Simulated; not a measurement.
**PbS: the cell at several levels of theory**

Cell and atoms of PbS built on the rocksalt prototype are relaxed in turn with PBE and r2SCAN.

The runs shown are made with an electronic-structure code. PAW datasets, plane waves, zero pressure. The values are computed, spin-unpolarised, and not measurements.

### Step 1. The structure to begin with

This is the cell as the run starts from it, not yet at rest; its lengths are not the crystal's.

The symmetry is Fm-3m (No. 225, cubic); a = 5.323 Å in the conventional setting, 18.86 Å³ an atom. Pb has 6 S at 2.66 Å; S has 6 Pb at 2.66 Å.

As a file:

```
Pb S
1.0
     0.00000    2.66162    2.66162
     2.66162    0.00000    2.66162
     2.66162    2.66162    0.00000
Pb S
1 1
Direct
  0.00000 0.00000 0.00000
  0.50000 0.50000 0.50000
```

### Step 2. Relaxation with PBE

Input file input.yaml:

```yaml
crystal:
  lattice:
    - [0.0, 2.661625, 2.661625]
    - [2.661625, 0.0, 2.661625]
    - [2.661625, 2.661625, 0.0]
  atoms:
    - { symbol: Pb, position: [0.0, 0.0, 0.0] }
    - { symbol: S, position: [0.5, 0.5, 0.5] }
kpoints:
  mp_grid: { grid: [8, 8, 8] }
hamiltonian:
  xc: pbe
scf:
  occupations: { method: fermi_dirac, width: 0.02 }
relax:
  f_tol: 0.005
  cell: {}
```

Launch:

```sh
> dft run input.yaml --threads 2 --pin off --max-ram 2211MiB --backend cpu --events-out ev --progress --plain --runs-dir out
```

After this run come: Relaxation with r2SCAN.

Before running it: what results should come out? Wanted: for each run, a; volume; space group; SCF geometries.

As calculated:

| level | a (Å) | volume (Å³/atom) | space group | SCF geometries |
| --- | --- | --- | --- | --- |
| PBE | 6.008 | 27.104 | Fm-3m | 8 |
| r2SCAN | 5.974 | 26.657 | Fm-3m | 4 |

What this shows: From the start to the first minimum the volume moved by +43.7 %. r2SCAN gives the smallest cell and PBE the largest; they differ by 1.7 % in volume, a mean of 0.6 % in length. A measured a is 5.9362 Å (300 K; a printed reference work, textbook); the misses are PBE +1.2 %, r2SCAN +0.6 %. The calculation is for a static lattice, without the thermal expansion and zero-point motion that a measured cell holds. The meshes differ: PBE 8×8×8, r2SCAN 6×6×6.

**Sources of the measured values.**

From a printed reference work, textbook, for a bulk crystal of PbS at 300 K: lattice constant a 5.9362 Å.

Wall time of the runs with 2 atoms in the input: PBE relaxation, 4 s; r2SCAN relaxation, 4.3 s. They ran on 2 threads of Arm Neoverse V2. The times give a sense of scale, and aren't a controlled comparison. The hosts were shared with other jobs. The program was a development build.
